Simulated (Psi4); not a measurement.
**One shape, several levels: GeO (SMILES [O]=[Ge])**

We compute a comparison of 6 runs (B3LYP/6-31G*, SVWN5/6-31G*, r2SCAN50/cc-pVTZ, CAM-LDA0/def2-TZVPPD, SOS-MP2/def2-TZVP) of GeO. 

The calculation is run with Psi4 1.11.

8 further runs of the same task are left out: 3 for a known fault of the program, 3 that didn't finish, 2 set aside as unsound or not needed.

**Experimental background.**

Germanium monoxide is a closed-shell diatomic with ten valence electrons, isovalent with CO and SiO, and it has a short, strong and polar multiple bond.

The equilibrium Ge–O distance in the X ¹Σ⁺ ground state, compiled from spectroscopy, is 1.625 Å [2]. Two other reference works give 1.651 Å [3] and 1.650 Å [4] for the gaseous molecule. These are old values, too long by about 0.03 Å, and the shorter distance is the one to set beside a computed equilibrium geometry.

The harmonic wavenumber ωₑ of the ground state is 986.49 cm⁻¹, also a compiled spectroscopic value [2]. The observed stretching fundamental of ⁷⁴Ge¹⁶O in an inert gas matrix is 973 cm⁻¹ [5]. The two are different quantities: anharmonicity lowers the fundamental by roughly 9 cm⁻¹, and the matrix can shift it further. A harmonic calculation therefore belongs beside ωₑ.

For the strength of the bond, reference works give 669 kJ/mol [6] and, in an older compilation, a dissociation energy of 6.89 eV [7]; on a common scale they differ by about 4 kJ/mol. Both are somewhat higher than the later accepted value of roughly 660 kJ/mol. The polarity of the bond appears in a total dipole moment of 3.282 D for the gaseous molecule [1].

The compiled standard entropy of the gas, 219.91 J/(mol K) [8], is an old value, lower than later tables by about 4 J/(mol K).

Sources

[1] a printed reference work, on electric dipole moments of small molecules
[2] a printed reference work, on spectroscopic constants of ground-state diatomic molecules
[3] a printed reference work, on bond energies and lengths of gaseous monoxides
[4] a printed reference work, on bond properties of heteronuclear diatomic molecules
[5] a printed reference work, on vibrational frequencies of diatomic molecules and radicals
[6] a printed reference work, on melting points, boiling points and bond dissociation energies
[7] a printed reference work, on electron affinities and diatomic molecule dissociation energies
[8] a printed reference work, on germanium electrode potentials and thermodynamic data

This is context; the session makes no direct comparison.

**1. The molecule**

GeO has 2 atoms, charge 0, and is taken as a singlet. As SMILES, `[O]=[Ge]`. The shape comes from GFN2-xTB, which is rough for such elements, and wasn't checked as a minimum.

Bond lengths: O1–Ge2 1.576 Å.

**2. The energy at B3LYP/6-31G(d) (spherical functions) (run 1)**

Contents of geo.py:

```python
import psi4

psi4.set_memory('1600 MB')
psi4.set_num_threads(1)
psi4.core.set_output_file('geo.out', False)

molecule = psi4.geometry("""
0 1
O      0.000000     0.000000     0.000000
Ge     0.000000     0.000000     1.576490
symmetry c1
""")

options = {'basis': '6-31G*', 'reference': 'rks', 'puream': True, 'e_convergence': 1e-09, 'd_convergence': 1e-08, 'scf_type': 'pk', 'dft_radial_points': 99, 'dft_spherical_points': 590}
psi4.set_options(options)

energy_value, wavefunction = psi4.energy('b3lyp', return_wfn=True)
print(f'b3lyp energy: {energy_value:.10f} Eh')
```

Started as:

```console
$ python geo.py
```

geo.out:

```text
[...]
  Running in c1 symmetry.
[...]
  Nuclear repulsion =   85.931002373323025
[...]
  Multiplicity = 1
[...]
  Nalpha       = 20
  Nbeta        = 20
[...]
    Number of basis functions: 46
[...]
   @RKS iter   1: -2150.79557095020527   -2.41894e+00   5.69989e-02 DIIS/ADIIS
[...]
   @RKS iter  11: -2151.98304124789320   -1.81899e-12   2.99708e-09 DIIS
[...]
    Orbital Energies [Eh]
    ---------------------
    Doubly Occupied:
       1A   -398.752088     2A    -49.829796     3A    -44.354318
       4A    -44.354318     5A    -44.350584     6A    -19.137477
       7A     -6.261404     8A     -4.433985     9A     -4.433985
      10A     -4.425888    11A     -1.246370    12A     -1.237414
      13A     -1.237414    14A     -1.231647    15A     -1.231647
      16A     -0.923883    17A     -0.459428    18A     -0.322940
      19A     -0.322940    20A     -0.303289
[...]
  @RKS Final Energy: -2151.98304124789320
   => Energetics <=
    Nuclear Repulsion Energy =             85.9310023733230253
    One-Electron Energy =               -3168.4756238134268642
    Two-Electron Energy =                1001.0828686769725664
    DFT Exchange-Correlation Energy =     -70.5212884847618824
    Empirical Dispersion Energy =           0.0000000000000000
    VV10 Nonlocal Energy =                  0.0000000000000000
    Total Energy =                      -2151.9830412478936523
[...]
 Multipole Moments:
 ------------------------------------------------------------------------------------
     Multipole            Electronic (a.u.)      Nuclear  (a.u.)        Total (a.u.)
 ------------------------------------------------------------------------------------
 L = 1.  Multiply by 2.5417464519 to convert [e a0] to [Debye]
 Dipole X            :         -0.0000000            0.0000000           -0.0000000
 Dipole Y            :         -0.0000000            0.0000000           -0.0000000
 Dipole Z            :          3.7161900           -2.6350897            1.0811003
 Magnitude           :                                                    1.0811003
[...]
```

Standard output:

```text
b3lyp energy: -2151.9830412479 Eh
```

Run time: 2.9 s. Hardware: 1 thread of INTEL XEON PLATINUM 8581C at 2.30GHz (Emerald Rapids), shared host; peak memory 0.35 GiB.

**3. Energy and forces at SVWN5/6-31G(d) (spherical functions) (run 2)**

Contents of geo.xyz:

```xyz
2
GeO
O      0.000000     0.000000     0.000000
Ge     0.000000     0.000000     1.576490
```

Contents of calc.py:

```python
import psi4

psi4.set_memory(1600000000)
psi4.set_num_threads(1)
psi4.set_output_file('psi4.out', False)

with open('geo.xyz') as f:
    atoms = ''.join(f.readlines()[2:])
mol = psi4.geometry('0 1\n' + atoms + 'symmetry c1')

psi4.set_options({
    'basis': '6-31G*',
    'puream': True,
    'e_convergence': 1e-09,
    'd_convergence': 1e-08,
    'scf_type': 'pk',
    'dft_radial_points': 99,
    'dft_spherical_points': 590,
})

result, w = psi4.gradient('scf', dft_functional={"name": "SVWN5", "x_functionals": {"LDA_X": {}}, "c_functionals": {"LDA_C_VWN": {}}}, return_wfn=True)
psi4.oeprop(w, 'LOWDIN_CHARGES', 'WIBERG_LOWDIN_INDICES', 'MAYER_INDICES', title='SCF')
print('gradient / Eh bohr^-1')
print(result.np.round(6))
print(f'energy = {w.energy():.10f} Eh')
```

Started as:

```console
$ python calc.py
```

psi4.out:

```text
[...]
  Running in c1 symmetry.
[...]
  Nuclear repulsion =   85.931002373323025
[...]
  Multiplicity = 1
[...]
  Nalpha       = 20
  Nbeta        = 20
[...]
    Number of basis functions: 46
[...]
   @RKS iter   1: -2146.95753835069536   -2.02137e+00   5.94599e-02 ADIIS/DIIS
[...]
   @RKS iter  12: -2148.26482935697641   -2.72848e-12   6.63249e-09 DIIS
[...]
    Orbital Energies [Eh]
    ---------------------
    Doubly Occupied:
       1A   -396.318773     2A    -49.128620     3A    -43.802938
       4A    -43.802938     5A    -43.799151     6A    -18.613017
       7A     -5.985936     8A     -4.221723     9A     -4.221723
      10A     -4.213842    11A     -1.138245    12A     -1.126712
      13A     -1.126712    14A     -1.121879    15A     -1.121879
      16A     -0.838404    17A     -0.419545    18A     -0.291599
      19A     -0.291599    20A     -0.268741
[...]
  @RKS Final Energy: -2148.26482935697641
   => Energetics <=
    Nuclear Repulsion Energy =             85.9310023733230253
    One-Electron Energy =               -3167.9791184985401742
    Two-Electron Energy =                1017.6397402355191844
    DFT Exchange-Correlation Energy =     -83.8564534672784703
    Empirical Dispersion Energy =           0.0000000000000000
    VV10 Nonlocal Energy =                  0.0000000000000000
    Total Energy =                      -2148.2648293569764064
[...]
 Multipole Moments:
 ------------------------------------------------------------------------------------
     Multipole            Electronic (a.u.)      Nuclear  (a.u.)        Total (a.u.)
 ------------------------------------------------------------------------------------
 L = 1.  Multiply by 2.5417464519 to convert [e a0] to [Debye]
 Dipole X            :         -0.0000000            0.0000000           -0.0000000
 Dipole Y            :         -0.0000000            0.0000000           -0.0000000
 Dipole Z            :          3.6007603           -2.6350897            0.9656706
 Magnitude           :                                                    0.9656706
[...]
  -Total Gradient:
     Atom            X                  Y                   Z
    ------   -----------------  -----------------  -----------------
       1        0.000000000070     0.000000000167     0.060921019389
       2       -0.000000000069    -0.000000000167    -0.060916407406
[...]
```

On the terminal:

```text
gradient / Eh bohr^-1
[[ 0.        0.        0.060921]
 [-0.       -0.       -0.060916]]
energy = -2148.2648293570 Eh
```

Run time: 3.3 s. Hardware: 1 thread of INTEL XEON PLATINUM 8581C at 2.30GHz (Emerald Rapids), shared host; peak memory 0.26 GiB.

Runs 3 to 4 aren't shown in full; the table further down has their settings and results.

**4. The charge distribution at CAM-LDA0/def2-TZVPPD (DKH2, density fitting) (run 5)**

geo.xyz is that of step 3.

Contents of geo.py:

```python
import psi4

psi4.set_memory('1600 MB')
psi4.set_num_threads(1)
psi4.set_output_file('run.log', False)

with open('geo.xyz') as f:
    atoms = ''.join(f.readlines()[2:])
molecule = psi4.geometry('0 1\n' + atoms + 'no_reorient\nno_com')

options = {'basis': 'def2-TZVPPD', 'reference': 'rks', 'scf_type': 'df', 'relativistic': 'dkh', 'dkh_order': 2}
psi4.set_options(options)

e_tot, wfn = psi4.energy("cam-lda0", molecule=molecule, return_wfn=True)
psi4.oeprop(wfn, "NO_OCCUPATIONS", "LOWDIN_CHARGES")
print(f'cam-lda0 energy: {e_tot:.10f} Eh')
```

Started as:

```console
$ python geo.py
```

run.log:

```text
[...]
  Running in c2v symmetry.
[...]
  Nuclear repulsion =   85.931002373323025
[...]
  Multiplicity = 1
[...]
  Nalpha       = 20
  Nbeta        = 20
[...]
    Number of basis functions: 94
[...]
    0.2500   Short-range LDA exchange with error function kernel (erfc) [omega = 0.3333]
[...]
   @DF-RKS iter   1: -2164.87103365061921   -2.39624e+00   5.80024e-02 ADIIS/DIIS
[...]
   @DF-RKS iter   8: -2166.25959606421429   -5.22859e-08   6.44741e-07 DIIS
[...]
    Orbital Energies [Eh]
    ---------------------
    Doubly Occupied:
       1A1  -402.824141     2A1   -51.046551     1B2   -44.909061
       1B1   -44.909061     3A1   -44.904529     4A1   -19.155062
       5A1    -6.502635     2B1    -4.564252     2B2    -4.564252
       6A1    -4.553908     7A1    -1.298641     8A1    -1.290572
       1A2    -1.290572     3B1    -1.283026     3B2    -1.283026
       9A1    -0.995683    10A1    -0.528303     4B1    -0.382337
       4B2    -0.382337    11A1    -0.359868
[...]
  @DF-RKS Final Energy: -2166.25959606421429
   => Energetics <=
    Nuclear Repulsion Energy =             85.9310023733230253
    One-Electron Energy =               -3188.5536211787675711
    Two-Electron Energy =                 998.6046394022718005
    DFT Exchange-Correlation Energy =     -62.2416166610415331
    Empirical Dispersion Energy =           0.0000000000000000
    VV10 Nonlocal Energy =                  0.0000000000000000
    Total Energy =                      -2166.2595960642142927
[...]
 Multipole Moments:
 ------------------------------------------------------------------------------------
     Multipole            Electronic (a.u.)      Nuclear  (a.u.)        Total (a.u.)
 ------------------------------------------------------------------------------------
 L = 1.  Multiply by 2.5417464519 to convert [e a0] to [Debye]
 Dipole X            :          0.0000000            0.0000000            0.0000000
 Dipole Y            :          0.0000000            0.0000000            0.0000000
 Dipole Z            :        -94.0008280           95.3322989            1.3314709
 Magnitude           :                                                    1.3314709
[...]
```

The script printed:

```text
cam-lda0 energy: -2166.2595960642 Eh
```

Wall time 2.5 s (1 thread of INTEL XEON PLATINUM 8581C at 2.30GHz (Emerald Rapids), shared host); peak memory 0.31 GiB.

Atomic charges (e):

```csv
atom,Löwdin
O1,-0.741
Ge2,+0.741
```

**5. A single-point energy at SOS-MP2/def2-TZVP (density fitting) (run 6)**

geo.xyz is that of step 4.

Contents of geo.py:

```python
import psi4

psi4.set_memory('1600 MB')
psi4.set_num_threads(1)
psi4.set_output_file('psi4.out', False)

with open('geo.xyz') as f:
    atoms = ''.join(f.readlines()[2:])
m = psi4.geometry('0 1\n' + atoms + '')

psi4.set_options({
    'scf_type': 'disk_df',
    'freeze_core': True,
    'mp2_type': 'df',
})

energy_value, wavefunction = psi4.energy('sos-mp2/def2-TZVP', return_wfn=True)
print(f'sos-mp2/def2-TZVP energy: {energy_value:.10f} Eh')
```

Started as:

```console
$ python geo.py
```

psi4.out:

```text
[...]
  Running in c2v symmetry.
[...]
  Nuclear repulsion =   85.931002373323025
[...]
  Multiplicity = 1
[...]
  Nalpha       = 20
  Nbeta        = 20
[...]
    Number of basis functions: 79
[...]
   @DF-RHF iter   1: -2149.27222725808451   -3.63795e+00   5.89649e-02 DIIS/ADIIS
[...]
   @DF-RHF iter  11: -2150.25270229618582   -6.36646e-12   9.48865e-09 DIIS
[...]
    Orbital Energies [Eh]
    ---------------------
    Doubly Occupied:
       1A1  -405.254614     2A1   -52.163076     1B2   -46.250385
       1B1   -46.250385     3A1   -46.247037     4A1   -20.526634
       5A1    -7.210063     2B1    -5.184848     2B2    -5.184848
       6A1    -5.177465     7A1    -1.663863     1A2    -1.661410
       8A1    -1.661410     3B2    -1.652922     3B1    -1.652922
       9A1    -1.234357    10A1    -0.610300     4B1    -0.457127
       4B2    -0.457127    11A1    -0.424069
[...]
  @DF-RHF Final Energy: -2150.25270229618582
   => Energetics <=
    Nuclear Repulsion Energy =             85.9310023733230253
    One-Electron Energy =               -3170.5176850502411980
    Two-Electron Energy =                 934.3339803807323278
    Total Energy =                      -2150.2527022961858165
[...]
 Multipole Moments:
 ------------------------------------------------------------------------------------
     Multipole            Electronic (a.u.)      Nuclear  (a.u.)        Total (a.u.)
 ------------------------------------------------------------------------------------
 L = 1.  Multiply by 2.5417464519 to convert [e a0] to [Debye]
 Dipole X            :          0.0000000            0.0000000            0.0000000
 Dipole Y            :          0.0000000            0.0000000            0.0000000
 Dipole Z            :          4.1631411           -2.6350897            1.5280513
 Magnitude           :                                                    1.5280513
[...]
	SCS-MP2 Total Energy (a.u.)        : -2150.70059972106719
	SOS-MP2 Total Energy (a.u.)        : -2150.68837379139495
	SCSN-MP2 Total Energy (a.u.)       : -2150.49420485829341
[...]
	SOS-PI-MP2 Total Energy (a.u.)     : -2150.72188698333412
[...]
	MP2 Total Energy (a.u.)            : -2150.72505158041122
[...]
```

The script printed:

```text
sos-mp2/def2-TZVP energy: -2150.6883737914 Eh
```

It took 2.3 s on 1 thread of INTEL XEON PLATINUM 8581C at 2.30GHz (Emerald Rapids), shared host; peak memory 0.24 GiB.

**6. The series**

```csv
run,level,task,properties,energy (Eh),dipole moment (D),HOMO energy (eV),LUMO energy (eV),wall time
1,B3LYP/6-31G* (spherical functions),energy,–,-2151.983041,2.75,-8.25,-1.98,2.9 s
2,SVWN5/6-31G* (spherical functions),gradient,"(lowdin, wiberg, mayer)",-2148.264829,2.45,-7.31,-2.75,3.3 s
3,r2SCAN50/cc-pVTZ (density fitting),gradient,–,-2152.173763,3.37,-9.94,-1.09,6.9 s
4,"r2SCAN50/cc-pVTZ (sfX2C, density fitting)",gradient,–,-2169.360206,3.40,–,–,16 s
5,"CAM-LDA0/def2-TZVPPD (DKH2, density fitting)",properties,"(no, lowdin)",-2166.259596,3.38,-9.79,-1.54,2.5 s
6,SOS-MP2/def2-TZVP (density fitting),energy,–,-2150.688374,–,-11.54,1.11,2.3 s
```

**7. Results**

```
                                           quantity           value
                                run 6: total energy  -2150.68837 Eh
         run 6: HOMO energy (Hartree–Fock orbitals)       -11.54 eV
         run 6: LUMO energy (Hartree–Fock orbitals)         1.11 eV
       run 6: HOMO–LUMO gap (Hartree–Fock orbitals)        12.65 eV
run 6: correlation energy (10 core orbitals frozen)      -435.7 mEh
```

In words: Over runs 1, 2, 3, 4, 5 the dipole moment (its size) runs from 2.45 D (SVWN5/6-31G*) to 3.40 D (r2SCAN50/cc-pVTZ). The two ends differ in method and basis and Hamiltonian. Over runs 1, 2, 3, 5 the HOMO–LUMO gap runs from 4.56 eV (SVWN5/6-31G*) to 8.85 eV (r2SCAN50/cc-pVTZ). The two ends differ in method and basis. Totals of different functionals can't be ranked against each other. Some runs of one species differ in core potentials or relativity; totals across that change don't compare. All runs together took 34 s, the longest 16 s.
